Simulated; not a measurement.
# CrB2 (P6/mmm): magnetic orders compared

One table from this session's results is given with a row withheld; the runs are named, their logs left out.

Computed with an electronic-structure code (DFT PBE, scalar-relativistic, plane waves, PAW, unless a step's input says otherwise).

**The structure to begin with**

It takes space group P6/mmm (No. 191, hexagonal). The conventional cell has a = 2.967 Å, b = 2.967 Å, c = 3.044 Å, α = 90.00°, β = 90.00°, γ = 120.00°. Cr (site symmetry 6/mmm) is surrounded by 12 B at 2.29 Å. B (site symmetry -6m2) is surrounded by 3 B at 1.71 Å and 6 Cr at 2.29 Å.

Structure file:

```cif
data_structure
_symmetry_space_group_name_H-M 'P6/mmm'
_symmetry_Int_Tables_number 191
_cell_length_a 2.9672
_cell_length_b 2.9672
_cell_length_c 3.0443
_cell_angle_alpha 90.000
_cell_angle_beta 90.000
_cell_angle_gamma 120.000
_cell_volume 23.21
loop_
_atom_site_label
_atom_site_type_symbol
_atom_site_symmetry_multiplicity
_atom_site_Wyckoff_symbol
_atom_site_fract_x
_atom_site_fract_y
_atom_site_fract_z
_atom_site_occupancy
Cr1 Cr 1 a 0.00000 0.00000 0.00000 1
B1 B 2 d 0.33333 0.66667 0.50000 1
```

An earlier run at PBE left this cell at 7.737 Å³/atom and -0.01 GPa (6×6×6 mesh).

The first run:

File input.yaml:

```yaml
crystal:
  lattice:
    - [2.967227101, 0.0, 0.0]
    - [-1.4836135505, 2.5696940482, 0.0]
    - [0.0, 0.0, 6.0885903647]
  atoms:
    - { symbol: Cr, position: [0.0, 0.0, 0.0], spin: 2.0 }
    - { symbol: B, position: [0.3333333333, 0.6666666667, 0.25] }
    - { symbol: B, position: [0.6666666667, 0.3333333333, 0.25] }
    - { symbol: Cr, position: [0.0, 0.0, 0.5], spin: 2.0 }
    - { symbol: B, position: [0.3333333333, 0.6666666667, 0.75] }
    - { symbol: B, position: [0.6666666667, 0.3333333333, 0.75] }
basis:
  ecutwfc: 300
  ecutrho_ratio: 4
kpoints:
  mp_grid: { grid: [6, 6, 4] }
hamiltonian:
  xc: pbe
scf:
  occupations: { method: gaussian, width: 0.05 }
  lower_state_search: "off"
output:
  forces: true
  stress: true
  eigenvalues: true
  populations: true
magnetization:
  spin_polarized: true
```

Started as:

```bash
> dft run input.yaml --threads 1 --pin off --max-ram 2560MiB --backend cpu --events-out ev --progress --plain --runs-dir out
```

Among the steps run: Ferromagnetic, larger cell; Antiferromagnetic, propagation vector (0, 0, 1/2); Antiferromagnetic, propagation vector (0, 1/2, 1/2); Antiferromagnetic, propagation vector (0, 1/2, 0); No spin polarisation.

One table of the session follows, with a row left open; its other results are not shown here.

```
                                              order  above the lowest (meV/atom)  largest moment (μB)  pressure (GPa)
                                      ferromagnetic                         17.1                 1.25             0.0
  antiferromagnetic, propagation vector (0, 0, 1/2)                         28.1                 1.22             0.1
antiferromagnetic, propagation vector (0, 1/2, 1/2)                            ?                    ?               ?
  antiferromagnetic, propagation vector (0, 1/2, 0)                          0.0                 1.24            -0.5
                               no spin polarisation                         43.2                 0.00            -4.4
```

Estimate the missing values for antiferromagnetic, propagation vector (0, 1/2, 1/2).

**Answer.** above the lowest (meV/atom): 19.9; largest moment (μB): 1.34; pressure (GPa): 1.2. In the column «above the lowest (meV/atom)» it lies between ferromagnetic (17.1) and antiferromagnetic, propagation vector (0, 0, 1/2) (28.1).

The first row is the run of the earlier session that started with parallel moments (-1230.0841 eV/atom). A larger cell is measured against the parallel state in that same cell where that was run, so that mesh errors cancel.

The work goes on in this order: antiferromagnetic, propagation vector (0, 1/2, 0), the lowest.

To keep in mind: These runs use low settings on purpose, so the order of the states isn't a property of the material. Only these orders were tried, at zero temperature; the one found in experiment may not be among them. Warnings in the runs' records: cutoff below recommended, anti translation declined.

Time and hardware: 11 of the runs behind this (inputs of 3 to 6 atoms) took 0.77 to 54 s of wall time each (median 9.9 s), on one thread of Intel Xeon Platinum 8259CL (Skylake/Cascade Lake). The hosts were shared, and the program was a development build.
